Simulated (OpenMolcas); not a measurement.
# A workflow on PH (SMILES [PH])

We compute the energy (UHF/6-31G*), then the energy (CASSCF(4,4)/6-31G*), then the energy (CASPT2(4,4)/6-31G*), then a single-point energy (NEVPT2(4,4)/6-31G*), then a single-point energy (MRCI(4,4)/6-31G*) of PH. 

Program for the calculation: OpenMolcas 26.06.

**What is known from experiment.**

The values here are for the free PH radical in the gas phase and its deuterated form PD, all taken from reference works. For the X ³Σ⁻ ground state, an equilibrium P–H bond length of 1.422 Å is tabulated [2]. Rotational analysis of the emission bands of ³¹P²H gives r₀ = 1.429 Å in the same state and 1.461 Å in the excited A ³Π state [3], so the bond lengthens by 0.032 Å on excitation. The r₀ values are effective lengths for the lowest vibrational level and include zero-point motion, which makes them longer than the equilibrium length by roughly 0.01 Å.

The rotational constants B₀, from the electronic emission spectrum, are 8.412 cm⁻¹ (X ³Σ⁻) and 8.025 cm⁻¹ (A ³Π) for ³¹P¹H, and 4.363 and 4.175 cm⁻¹ for the same two states of ³¹P²H [3]. Deuteration nearly halves B₀ because it almost doubles the reduced mass, while the drop from X to A in both isotopologues reflects the longer bond of the excited state. These constants also refer to the lowest vibrational level, and so lie slightly below the equilibrium constants.

The harmonic frequency ωₑ of the ground state is tabulated as 2380 cm⁻¹ [2], but this is an old value, and later measurements give about 2365 cm⁻¹. The electron affinity of the neutral radical is 1.03 eV [1].

Sources

[1] a printed reference work, on molecular dipole moments, polarizabilities and electron affinities
[2] a printed reference work, on ab initio calculations of small molecule properties
[3] a printed reference work, on spectroscopic constants of diatomic molecules

The runs below aren't set against these values.

**1. The system as given**

PH has 2 atoms, charge 0, and is taken as a triplet. SMILES: `[PH]`. The P1–H2 distance was set to 3.571 Å, away from the relaxed value.

**2. A single-point energy at UHF/6-31G(d) (spherical functions) (run 1)**

The input, step1.inp:

```
&gateway
  baslib=$CurrDir
  coord
  2
  angstrom
  P        0.000000       0.000000      -2.157020
  H        0.000000       0.000000       1.413680
  basis=6-31Gs
  group=NoSym

&seward

&scf
  uhf
  spin=3
  scramble=0.25
  prorbitals=1 1
```

The basis set 6-31G* is read from a file made from the Basis Set Exchange's data (not shown).

Run with:

```console
$ export MOLCAS_MEM=1860
$ pymolcas step1.inp > step1.log
```

Log:

```text
--- Start Module: gateway ---
[...]
--- Stop Module: gateway /rc=_RC_ALL_IS_WELL_ ---
--- Start Module: seward ---
[...]
      Basis functions           20
--- Stop Module: seward /rc=_RC_ALL_IS_WELL_ ---
--- Start Module: scf ---
[...]
       Convergence after  24 Iterations
[...]
::    Total SCF energy                               -341.1525053935
[...]
      Total spin, S                                     1.3057194163
[...]
      Total electronic charge=   16.000000
      Total            charge=   -0.000000
[...]
      Dipole Moment (debye):
      Origin of the operator (angstrom)=    0.0000    0.0000   -2.0445
                   X= -6.9351E-06               Y= -7.3889E-06               Z= -1.1752E-02           Total=  1.1752E-02
      Quadrupole Moment (debye*angstrom):
[...]
--- Stop Module: scf /rc=_RC_ALL_IS_WELL_ ---
[...]
```

Wall time 2.6 s (1 thread of Intel Xeon Platinum 8259CL at 2.50GHz (Skylake/Cascade Lake), shared host); peak memory 0.37 GiB.

**3. A single-point energy at CASSCF(4,4)/6-31G(d) (spherical functions) (run 2)**

The input, step2.inp:

```
* HP CASSCF
>>> EXPORT MOLCAS_PRINT=2

&GATEWAY
  BasLib = $CurrDir
  Coord
  2
  angstrom
  P        0.000000       0.000000      -2.157020
  H        0.000000       0.000000       1.413680
  Basis = 6-31Gs
  Group = NoSym

&SEWARD

&RASSCF
  FileOrb = $CurrDir/step1.UnaOrb
  Spin = 3
  Nactel = 4 0 0
  Inactive = 6
  Ras2 = 4
  OrbListing = Nothing
```

The basis set 6-31G* is read from a file made from the Basis Set Exchange's data (not shown).

Run with:

```console
$ export MOLCAS_MEM=1860
$ pymolcas step2.inp > step2.log
```

Log:

```text
--- Start Module: gateway ---
[...]
--- Stop Module: gateway /rc=_RC_ALL_IS_WELL_ ---
--- Start Module: seward ---
[...]
      Basis functions           20
--- Stop Module: seward /rc=_RC_ALL_IS_WELL_ ---
--- Start Module: rasscf ---
[...]
      Number of active orbitals                  4
[...]
      Spin quantum number                      1.0
[...]
      Active orbitals                            4
[...]
      Number of CSFs                            15
[...]
      Number of root(s) required                 1
[...]
      Convergence after  9 iterations
[...]
      printout of CI-coefficients larger than  0.05 for root  1
      energy=    -341.187837
      conf/sym  1111     Coeff  Weight
             1  2uu0  -0.63711 0.40591
             6  uduu   0.39697 0.15759
             9  uudu  -0.22919 0.05253
            10  uuud  -0.32413 0.10506
            15  0uu2   0.52812 0.27891
      Natural orbitals and occupation numbers for root  1
      sym 1:   1.126999   1.000000   1.000000   0.873001
      ************************************************************************************************************************
      *                                                    Final results                                                     *
[...]
::    RASSCF root number  1 Total energy:   -341.18783726
[...]
      Total electronic charge=   16.000000
      Total            charge=   -0.000000
[...]
      Dipole Moment (debye):
      Origin of the operator (angstrom)=    0.0000    0.0000   -2.0445
                   X=  1.0491E-07               Y=  1.0801E-07               Z=  2.6379E-04           Total=  2.6379E-04
      Quadrupole Moment (debye*angstrom):
[...]
--- Stop Module: rasscf /rc=_RC_ALL_IS_WELL_ ---
[...]
```

Run time: 2.4 s. Hardware: 1 thread of Intel Xeon Platinum 8259CL at 2.50GHz (Skylake/Cascade Lake), shared host; peak memory 0.37 GiB.

**4. The energy at CASPT2(4,4)/6-31G(d) (spherical functions) (run 3)**

The input, step3.inp:

```
>>> EXPORT MOLCAS_PRINT=2
&GATEWAY
BasLib
$CurrDir
Coord
2
angstrom
P        0.000000       0.000000      -2.157020
H        0.000000       0.000000       1.413680
Basis
6-31Gs
Group
NoSym
&SEWARD
&RASSCF
FileOrb
$CurrDir/step2.RasOrb
Spin
3
Nactel
4 0 0
Inactive
6
Ras2
4
OrbListing
Nothing
&CASPT2
Imaginary
0.1
Frozen
5
```

The basis set 6-31G* is read from a file made from the Basis Set Exchange's data (not shown).

Run with:

```console
$ export MOLCAS_MEM=1860
$ pymolcas step3.inp > step3.log
```

Log:

```text
--- Start Module: gateway ---
[...]
--- Stop Module: gateway /rc=_RC_ALL_IS_WELL_ ---
[...]
      Basis functions           20
[...]
--- Start Module: rasscf ---
[...]
      Number of active orbitals                  4
[...]
      Spin quantum number                      1.0
[...]
      Active orbitals                            4
[...]
      Number of CSFs                            15
[...]
      Number of root(s) required                 1
[...]
      Convergence after  4 iterations
[...]
      printout of CI-coefficients larger than  0.05 for root  1
      energy=    -341.187837
      conf/sym  1111     Coeff  Weight
             1  2uu0  -0.63711 0.40591
             6  uduu   0.39697 0.15759
             9  uudu  -0.22919 0.05253
            10  uuud  -0.32413 0.10506
            15  0uu2   0.52812 0.27891
      Natural orbitals and occupation numbers for root  1
      sym 1:   1.126999   1.000000   1.000000   0.873001
      ************************************************************************************************************************
      *                                                    Final results                                                     *
[...]
::    RASSCF root number  1 Total energy:   -341.18783726
[...]
      Total electronic charge=   16.000000
      Total            charge=   -0.000000
[...]
      Dipole Moment (debye):
      Origin of the operator (angstrom)=    0.0000    0.0000   -2.0445
                   X=  4.4756E-08               Y=  4.5836E-08               Z=  2.6271E-04           Total=  2.6271E-04
      Quadrupole Moment (debye*angstrom):
[...]
--- Stop Module: rasscf /rc=_RC_ALL_IS_WELL_ ---
[...]
      E2 (Variational):          -0.0566335124
      Total energy:            -341.2444707717
[...]
      Reference weight:           0.97347
[...]
::    CASPT2 Root  1     Total energy:   -341.24447077
[...]
```

It took 2.4 s on 1 thread of Intel Xeon Platinum 8259CL at 2.50GHz (Skylake/Cascade Lake), shared host; peak memory 0.37 GiB.

**5. The energy at NEVPT2(4,4)/6-31G(d) (spherical functions) (run 4)**

The input, step4.inp:

```
* HP NEVPT2

&GATEWAY
  BASLIB=$CurrDir
  COORD
  2
  angstrom
  P        0.000000       0.000000      -2.157020
  H        0.000000       0.000000       1.413680
  BASIS=6-31Gs
  GROUP=NoSym

&SEWARD

&RASSCF
  FILEORB=$CurrDir/step2.RasOrb
  SPIN=3
  NACTEL=4 0 0
  INACTIVE=6
  RAS2=4
  ORBLISTING=Nothing

&CASPT2
  SC-NEVPT2
  FROZEN=5
```

The basis set 6-31G* is read from a file made from the Basis Set Exchange's data (not shown).

Run with:

```console
$ export MOLCAS_MEM=1860
$ pymolcas step4.inp > step4.log
```

Log:

```text
--- Start Module: gateway ---
[...]
--- Stop Module: gateway /rc=_RC_ALL_IS_WELL_ ---
[...]
      Basis functions           20
[...]
--- Start Module: rasscf ---
[...]
      Number of active orbitals                  4
[...]
      Spin quantum number                      1.0
[...]
      Active orbitals                            4
[...]
      Number of CSFs                            15
[...]
      Number of root(s) required                 1
[...]
      Convergence after  4 iterations
[...]
      printout of CI-coefficients larger than  0.05 for root  1
      energy=    -341.187837
      conf/sym  1111     Coeff  Weight
             1  2uu0  -0.63711 0.40591
             6  uduu   0.39697 0.15759
             9  uudu  -0.22919 0.05253
            10  uuud  -0.32413 0.10506
            15  0uu2   0.52812 0.27891
      Natural orbitals and occupation numbers for root  1
      sym 1:   1.126999   1.000000   1.000000   0.873001
      ************************************************************************************************************************
      *                                                    Final results                                                     *
[...]
::    RASSCF root number  1 Total energy:   -341.18783726
[...]
      Total electronic charge=   16.000000
      Total            charge=   -0.000000
[...]
      Dipole Moment (debye):
      Origin of the operator (angstrom)=    0.0000    0.0000   -2.0445
                   X=  4.4756E-08               Y=  4.5836E-08               Z=  2.6271E-04           Total=  2.6271E-04
      Quadrupole Moment (debye*angstrom):
[...]
      E2 (Variational):          -0.0573663112
[...]
      E2 (Variational):          -0.0573628729
      Total energy:            -341.2452001322
[...]
      Reference weight:           0.97213
[...]
::    SC-NEVPT2 Root  1     Total energy:   -341.24520013
[...]
```

Wall time 2.4 s (1 thread of Intel Xeon Platinum 8259CL at 2.50GHz (Skylake/Cascade Lake), shared host); peak memory 0.37 GiB.

**6. The energy at MRCI(4,4)/6-31G(d) (spherical functions) (run 5)**

The input, step5.inp:

```
* HP MRCI
>>> EXPORT MOLCAS_PRINT=2
&gateway
baslib=$CurrDir
coord
2
angstrom
P        0.000000       0.000000      -2.157020
H        0.000000       0.000000       1.413680
basis=6-31Gs
group=NoSym
&seward
&rasscf
fileorb=$CurrDir/step2.RasOrb
spin=3
nactel=4 0 0
inactive=6
ras2=4
orblisting=Nothing
&motra
lumorb
frozen=5
&guga
electrons=6
spin=3
inactive=1
active=4
ciall=1
&mrci
sdci
```

The basis set 6-31G* is read from a file made from the Basis Set Exchange's data (not shown).

Run with:

```console
$ export MOLCAS_MEM=1860
$ pymolcas step5.inp > step5.log
```

Log:

```text
[...]
      Basis functions           20
[...]
      Number of active orbitals                  4
[...]
      Spin quantum number                      1.0
[...]
      Active orbitals                            4
[...]
      Number of CSFs                            15
[...]
      Number of root(s) required                 1
[...]
      Convergence after  4 iterations
[...]
      printout of CI-coefficients larger than  0.05 for root  1
      energy=    -341.187837
      conf/sym  1111     Coeff  Weight
             1  2uu0  -0.63711 0.40591
             6  uduu   0.39697 0.15759
             9  uudu  -0.22919 0.05253
            10  uuud  -0.32413 0.10506
            15  0uu2   0.52812 0.27891
      Natural orbitals and occupation numbers for root  1
      sym 1:   1.126999   1.000000   1.000000   0.873001
      ************************************************************************************************************************
      *                                                    Final results                                                     *
[...]
::    RASSCF root number  1 Total energy:   -341.18783726
[...]
      Dipole Moment (debye):
      Origin of the operator (angstrom)=    0.0000    0.0000   -2.0445
                   X=  4.4756E-08               Y=  4.5836E-08               Z=  2.6271E-04           Total=  2.6271E-04
      Quadrupole Moment (debye*angstrom):
[...]
       (But an ACPF correction will be computed)
       USE THE DEFAULT ACPF G-VALUE GFAC=  0.33333333333333331
[...]
                      CI ENERGY:  -341.25942656
[...]
                ACPF CORRECTION:    -0.00210713
[...]
      Total electronic charge=   16.000000
      Total            charge=   -0.000000
[...]
     ACPF CORRECTION:     -0.00210713
[...]
  CI State   1     Total energy:   -341.25942656     QDav:     -0.00320791     QACPF:     -0.00210713
[...]
```

Wall time 2.6 s (1 thread of Intel Xeon Platinum 8259CL at 2.50GHz (Skylake/Cascade Lake), shared host); peak memory 0.37 GiB.

**7. Results**

```
                                                 quantity          value
                          run 1, UHF/6-31G*: total energy  -341.15251 Eh
                         run 1, UHF/6-31G*: dipole moment         0.01 D
    run 1, UHF/6-31G*: HOMO energy (highest over α and β)       -9.67 eV
     run 1, UHF/6-31G*: LUMO energy (lowest over α and β)        0.68 eV
                                  run 1, UHF/6-31G*: ⟨S²⟩          3.011
                  run 2, CASSCF(4,4)/6-31G*: total energy  -341.18784 Eh
run 2, CASSCF(4,4)/6-31G*: dipole moment (CASSCF density)         0.00 D
                  run 3, CASPT2(4,4)/6-31G*: total energy  -341.24447 Eh
run 3, CASPT2(4,4)/6-31G*: dipole moment (CASSCF density)         0.00 D
                  run 4, NEVPT2(4,4)/6-31G*: total energy  -341.24520 Eh
run 4, NEVPT2(4,4)/6-31G*: dipole moment (CASSCF density)         0.00 D
                    run 5, MRCI(4,4)/6-31G*: total energy  -341.25943 Eh
  run 5, MRCI(4,4)/6-31G*: dipole moment (CASSCF density)         0.00 D
```

In words: ⟨S²⟩ (run 1, UHF/6-31G*) is 3.01 where a pure triplet has 2.00: the reference is spin-contaminated.
